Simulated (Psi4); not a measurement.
# doublet BrF+ at 3 levels

We compute a comparison of 3 runs (UHF/cc-pVTZ, UMP2/cc-pVTZ, UCCSD/cc-pVTZ) of doublet BrF+. 

The calculation is run with Psi4 1.11.

1 further run of the same task is left out (set aside as unsound or not needed).

**Experimental background.**

All values here are compiled ones for gaseous BrF, better suited to checking a calculation broadly than to fine tests.

The bond length is given as 1.76 Å, mainly from molecular spectroscopy [4], and as 1.7556 Å [5]. The second is an older value, slightly below the usual equilibrium length of 1.76 Å, so its last two digits should carry little weight.

The bond dissociation energy is 59.4 kcal/mol at 298 K [9]. The same figure recurs elsewhere [10][11] and counts once; it is old, and some later compilations give more. A static calculation without spin-orbit coupling should come out roughly 4 kcal/mol higher, mostly because of the splitting in atomic bromine. Zero-point energy, about 1 kcal/mol, is nearly cancelled by the thermal correction to 298 K.

The formation enthalpy is −58.6 kJ/mol at 298.15 K [1], −12.1 ± 0.4 kcal/mol (about −51 kJ/mol) at 0 K [3], and −93.8 kJ/mol in another compilation [2]. The first two agree once the heat content of the elements, chiefly condensed bromine, is allowed for. Combined with the enthalpies of the gaseous atoms, −58.6 kJ/mol also reproduces the dissociation energy above, whereas −93.8 kJ/mol would require a bond stronger by some 35 kJ/mol and is doubtful.

The dipole moment is listed as 1.42 D [6] and 1.29 D [7]. The lower figure is an old microwave value, and later measurements support the higher.

The ⁷⁹Br quadrupole coupling is 1089.0 MHz in magnitude [8], an old value that tests the size of the computed field gradient but not its sign.

Sources

[1] a printed reference work, on standard electrode potentials and thermochemical data tables
[2] a printed reference work, on standard thermodynamic properties of inorganic substances
[3] a printed reference work, on enthalpies of formation of small gas molecules
[4] a printed reference work, on bond energies and bond lengths of simple molecules
[5] a printed reference work, on bond force constants and lengths of diatomic molecules
[6] a printed reference work, on molecular shape, bond polarity and dipole moments
[7] a printed reference work, on preparation and properties of halogen fluorides
[8] a printed reference work, on nuclear quadrupole coupling in diatomic halides
[9] a printed reference work, on bond dissociation energies of gaseous molecules
[10] a printed reference work, on lone pairs, electronegativity and diatomic bond energies
[11] a printed reference work, on thermodynamic properties of gaseous interhalogen compounds

The runs below aren't set against these values.

### Step 1. The structure to begin with

BrF+: 2 atoms, total charge +1, spin state doublet. As SMILES of the parent species, `FBr`. Geometry: relaxed at PBE0-D4/def2-TZVP. That shape belongs to the parent species and isn't relaxed for this state.

Bond lengths: F1–Br2 1.754 Å.

### Step 2. Energy and forces at UHF/cc-pVTZ (run 1)

Contents of calc.inp:

```
memory 2200 MB

molecule system {
  1 2
  F      0.00000000     0.00000000     0.04386054
  Br     0.00000000     0.00000000     3.35753310
  units bohr
  symmetry c1
  no_reorient
  no_com
}

set basis cc-pVTZ
set reference uhf
set puream true
set e_convergence 1e-09
set d_convergence 1e-08
set scf_type pk
set maxiter 100

energy_value, wavefunction = gradient("hf", return_wfn=True)
oeprop(wavefunction, "QUADRUPOLE", "MULLIKEN_CHARGES", "LOWDIN_CHARGES", title="HF")
```

Command:

```bash
$ psi4 calc.inp calc.out -n 1
```

calc.out:

```text
[...]
  Running in c1 symmetry.
[...]
  Nuclear repulsion =   95.060690003722030
[...]
  Multiplicity = 2
[...]
  Nalpha       = 22
  Nbeta        = 21
[...]
    Number of basis functions: 73
[...]
   @UHF iter   1: -2671.34231575516924   -1.54381e+00   1.06780e-02 DIIS/ADIIS
[...]
   @UHF iter  16: -2671.45471921042463   -8.64020e-12   6.43161e-09 DIIS
[...]
   @S^2 Observed:                7.666623697E-01
[...]
    Orbital Energies [Eh]
    ---------------------
    Alpha Occupied:
       1A   -490.508839     2A    -65.642200     3A    -59.002035
       4A    -58.997363     5A    -58.993816     6A    -26.658979
       7A    -10.315630     8A     -7.934322     9A     -7.923231
      10A     -7.908482    11A     -3.674735    12A     -3.673878
      13A     -3.655680    14A     -3.655526    15A     -3.649711
      16A     -1.913381    17A     -1.422328    18A     -1.021530
      19A     -1.004527    20A     -0.965232    21A     -0.863069
      22A     -0.799499
    Alpha Virtual:
      23A     -0.279857    24A      0.084569    25A      0.100103
[...]
  @UHF Final Energy: -2671.45471921042463
   => Energetics <=
    Nuclear Repulsion Energy =             95.0606900037220299
    One-Electron Energy =               -3893.8045935832506075
    Two-Electron Energy =                1127.2891843691038503
    Total Energy =                      -2671.4547192104246278
  UHF NO Occupations:
  HONO-2 :   20  A 1.9965667
  HONO-1 :   21  A 1.9958316
[...]
  -Total Gradient:
     Atom            X                  Y                   Z
    ------   -----------------  -----------------  -----------------
       1        0.000000000000     0.000000000000    -0.066592830178
       2       -0.000000000000    -0.000000000000     0.066592830090
[...]
 Multipole Moments:
 ------------------------------------------------------------------------------------
     Multipole            Electronic (a.u.)      Nuclear  (a.u.)        Total (a.u.)
 ------------------------------------------------------------------------------------
 L = 1.  Multiply by 2.5417464519 to convert [e a0] to [Debye]
 Dipole X            :         -0.0000000            0.0000000           -0.0000000
 Dipole Y            :         -0.0000000            0.0000000           -0.0000000
 Dipole Z            :       -114.3233653          117.9084034            3.5850380
 Magnitude           :                                                    3.5850380
 L = 2.  Multiply by 1.3450342976 to convert [e a0^2] to [Debye ang]
 Quadrupole XX       :        -15.1194152            0.0000000          -15.1194152
 Quadrupole XY       :         -0.0379992            0.0000000           -0.0379992
[...]
  Mulliken Charges: (a.u.)
   Center  Symbol    Alpha    Beta     Spin     Total
       1     F     4.55191  4.59151 -0.03960 -0.14342
       2    BR    17.44809 16.40849  1.03960  1.14342
   Total alpha = 22.00000, Total beta = 21.00000, Total charge =  1.00000
  Lowdin Charges: (a.u.)
   Center  Symbol    Alpha    Beta     Spin     Total
       1     F     4.52269  4.53637 -0.01368 -0.05906
       2    BR    17.47731 16.46363  1.01368  1.05906
  Total alpha = 22.00000, Total beta = 21.00000, Total charge =  1.00000
[...]
```

Wall time 1.9 min (1 thread of Intel Xeon at 2.50GHz (Skylake/Cascade Lake), shared host); peak memory 1.1 GiB.

### Step 3. A single-point energy at UMP2/cc-pVTZ (run 2)

Contents of job.in:

```
memory 2200 MB

molecule molecule1 {
  1 2
  F      0.000000     0.000000     0.023210
  Br     0.000000     0.000000     1.776730
  symmetry c1
}

set basis cc-pVTZ
set reference uhf
set puream true
set e_convergence 1e-09
set d_convergence 1e-08
set scf_type pk
set num_frozen_docc 10
set mp2_type conv
set maxiter 100

energy_value, wavefunction = energy('mp2', return_wfn=True)
print_variables()
```

Command:

```bash
$ psi4 -i job.in -o job.out -n 1
```

job.out:

```text
[...]
  Running in c1 symmetry.
[...]
  Nuclear repulsion =   95.060690132447888
[...]
  Multiplicity = 2
[...]
  Nalpha       = 22
  Nbeta        = 21
[...]
    Number of basis functions: 73
[...]
   @UHF iter   1: -2671.34231575539116   -1.54381e+00   1.06780e-02 ADIIS/DIIS
[...]
   @UHF iter  16: -2671.45471921071658   -2.72848e-12   6.43161e-09 DIIS
[...]
   @S^2 Observed:                7.666623689E-01
[...]
    Orbital Energies [Eh]
    ---------------------
    Alpha Occupied:
       1A   -490.508839     2A    -65.642200     3A    -59.002035
       4A    -58.997363     5A    -58.993816     6A    -26.658979
       7A    -10.315630     8A     -7.934322     9A     -7.923231
      10A     -7.908482    11A     -3.674735    12A     -3.673878
      13A     -3.655680    14A     -3.655526    15A     -3.649711
      16A     -1.913381    17A     -1.422328    18A     -1.021530
      19A     -1.004527    20A     -0.965232    21A     -0.863069
      22A     -0.799499
    Alpha Virtual:
      23A     -0.279857    24A      0.084569    25A      0.100103
[...]
  @UHF Final Energy: -2671.45471921071658
   => Energetics <=
    Nuclear Repulsion Energy =             95.0606901324478883
    One-Electron Energy =               -3893.8045938367167764
    Two-Electron Energy =                1127.2891844935520567
    Total Energy =                      -2671.4547192107170304
  UHF NO Occupations:
  HONO-2 :   20  A 1.9965667
  HONO-1 :   21  A 1.9958316
[...]
 Multipole Moments:
 ------------------------------------------------------------------------------------
     Multipole            Electronic (a.u.)      Nuclear  (a.u.)        Total (a.u.)
 ------------------------------------------------------------------------------------
 L = 1.  Multiply by 2.5417464519 to convert [e a0] to [Debye]
 Dipole X            :          0.0000000            0.0000000            0.0000000
 Dipole Y            :         -0.0000000            0.0000000           -0.0000000
 Dipole Z            :          2.4041828           -1.5337389            0.8704439
 Magnitude           :                                                    0.8704439
[...]
	SCS-MP2 Total Energy (a.u.)        : -2671.89331590920983
	SOS-MP2 Total Energy (a.u.)        : -2671.85210814766788
	SCSN-MP2 Total Energy (a.u.)       : -2671.67229619165619
[...]
	SOS-PI-MP2 Total Energy (a.u.)     : -2671.91833963715953
[...]
	MP2 Total Energy (a.u.)            : -2671.90949994280072
[...]
```

Wall time 76 s (1 thread of Intel Xeon at 2.50GHz (Skylake/Cascade Lake), shared host); peak memory 1.1 GiB.

### Step 4. The energy at UCCSD/cc-pVTZ (run 3)

Contents of calc.py:

```python
import psi4

psi4.set_memory('2200 MB')
psi4.set_num_threads(1)
psi4.core.set_output_file('psi4.out', False)

molecule = psi4.geometry("""
1 2
F      0.000000     0.000000     0.023210
Br     0.000000     0.000000     1.776730
symmetry c1
no_reorient
no_com
""")

options = {'basis': 'cc-pVTZ', 'reference': 'uhf', 'puream': True, 'e_convergence': 1e-09, 'd_convergence': 1e-08, 'scf_type': 'pk', 'num_frozen_docc': 10, 'maxiter': 100}
psi4.set_options(options)

E = psi4.energy('ccsd', molecule=molecule)
print('E =', round(E, 9))
for k, v in sorted(psi4.core.scalar_variables().items()):
    print(f'{k:45s} {v:18.10f}')
```

Command:

```bash
$ python calc.py
```

psi4.out:

```text
[...]
  Running in c1 symmetry.
[...]
  Nuclear repulsion =   95.060690132447888
[...]
  Multiplicity = 2
[...]
  Nalpha       = 22
  Nbeta        = 21
[...]
    Number of basis functions: 73
[...]
   @UHF iter   1: -2671.34231575539116   -1.54381e+00   1.06780e-02 ADIIS/DIIS
[...]
   @UHF iter  16: -2671.45471921071658   -3.63798e-12   6.43161e-09 DIIS
[...]
   @S^2 Observed:                7.666623689E-01
[...]
    Orbital Energies [Eh]
    ---------------------
    Alpha Occupied:
       1A   -490.508839     2A    -65.642200     3A    -59.002035
       4A    -58.997363     5A    -58.993816     6A    -26.658979
       7A    -10.315630     8A     -7.934322     9A     -7.923231
      10A     -7.908482    11A     -3.674735    12A     -3.673878
      13A     -3.655680    14A     -3.655526    15A     -3.649711
      16A     -1.913381    17A     -1.422328    18A     -1.021530
      19A     -1.004527    20A     -0.965232    21A     -0.863069
      22A     -0.799499
    Alpha Virtual:
      23A     -0.279857    24A      0.084569    25A      0.100103
[...]
  @UHF Final Energy: -2671.45471921071658
   => Energetics <=
    Nuclear Repulsion Energy =             95.0606901324478883
    One-Electron Energy =               -3893.8045938367167764
    Two-Electron Energy =                1127.2891844935520567
    Total Energy =                      -2671.4547192107170304
  UHF NO Occupations:
  HONO-2 :   20  A 1.9965667
  HONO-1 :   21  A 1.9958316
[...]
 Multipole Moments:
 ------------------------------------------------------------------------------------
     Multipole            Electronic (a.u.)      Nuclear  (a.u.)        Total (a.u.)
 ------------------------------------------------------------------------------------
 L = 1.  Multiply by 2.5417464519 to convert [e a0] to [Debye]
 Dipole X            :          0.0000000            0.0000000            0.0000000
 Dipole Y            :          0.0000000            0.0000000            0.0000000
 Dipole Z            :       -114.3233653          117.9084034            3.5850380
 Magnitude           :                                                    3.5850380
[...]
      * MP2 total energy                      = -2671.909499942801631
[...]
      * CCSD total energy                     = -2671.922635039565648
```

Standard output:

```text
E = -2671.92263504
CC D1 DIAGNOSTIC                                    0.0000000000
CC D2 DIAGNOSTIC                                    0.0000000000
CC NEW D1 DIAGNOSTIC                                0.0000000000
CC T1 DIAGNOSTIC                                    0.0335160987
CCSD CORRELATION ENERGY                            -0.4679158288
CCSD DOUBLES ENERGY                                -0.4679158288
CCSD ITERATIONS                                    19.0000000000
CCSD OPPOSITE-SPIN CORRELATION ENERGY              -0.3553906866
CCSD SAME-SPIN CORRELATION ENERGY                  -0.1125251423
CCSD SINGLES ENERGY                                 0.0000000000
CCSD TOTAL ENERGY                               -2671.9226350396
CURRENT CORRELATION ENERGY                         -0.4679158288
CURRENT ENERGY                                  -2671.9226350396
CURRENT REFERENCE ENERGY                        -2671.4547192107
DD SOLVATION ENERGY                                 0.0000000000
HF KINETIC ENERGY                                2671.1983119716
HF POTENTIAL ENERGY                             -5342.6530311823
HF TOTAL ENERGY                                 -2671.4547192107
HF VIRIAL RATIO                                     2.0000959896
MP2 CORRELATION ENERGY                             -0.4547807321
MP2 DOUBLES ENERGY                                 -0.4547807321
MP2 OPPOSITE-SPIN CORRELATION ENERGY               -0.3311574475
MP2 SAME-SPIN CORRELATION ENERGY                   -0.1236232846
MP2 SINGLES ENERGY                                 -0.0000000000
MP2 TOTAL ENERGY                                -2671.9094999428
NUCLEAR REPULSION ENERGY                           95.0606901324
ONE-ELECTRON ENERGY                             -3893.8045938367
PCM POLARIZATION ENERGY                             0.0000000000
PE ENERGY                                           0.0000000000
SCF ITERATION ENERGY                            -2671.4547192107
SCF ITERATIONS                                     16.0000000000
SCF TOTAL ENERGY                                -2671.4547192107
TWO-ELECTRON ENERGY                              1127.2891844936
```

It took 3.3 min on 1 thread of Intel Xeon at 2.50GHz (Skylake/Cascade Lake), shared host; peak memory 1.1 GiB.

### Step 5. The series

| run | level | task | frozen core orbitals | energy (Eh) | HOMO energy (eV) | LUMO energy (eV) | ⟨S²⟩ | wall time |
| --- | --- | --- | --- | --- | --- | --- | --- | --- |
| 1 | UHF/cc-pVTZ | gradient | 0 | -2671.454719 | -21.21 | -10.14 | 0.767 | 1.9 min |
| 2 | UMP2/cc-pVTZ | energy | 10 | -2671.909500 | -21.21 | -10.14 | 0.767 | 76 s |
| 3 | UCCSD/cc-pVTZ | energy | 10 | -2671.922635 | -21.21 | -10.14 | 0.767 | 3.3 min |

### Step 6. What came out

| quantity | value |
| --- | --- |
| run 3: total energy | -2671.92264 Eh |
| run 3: HOMO energy (Hartree–Fock orbitals) (highest over α and β) | -21.21 eV |
| run 3: LUMO energy (Hartree–Fock orbitals) (lowest over α and β) | -10.14 eV |
| run 3: correlation energy (10 core orbitals frozen) | -467.9 mEh |
| run 3: ⟨S²⟩ of the reference determinant | 0.767 |
| run 3: T1 diagnostic | 0.034 |

In words: Below the UHF energy at the same shape and in the same basis (cc-pVTZ): UMP2 -454.8 mEh; UCCSD -467.9 mEh. All runs together took 6.5 min, the longest 3.3 min.
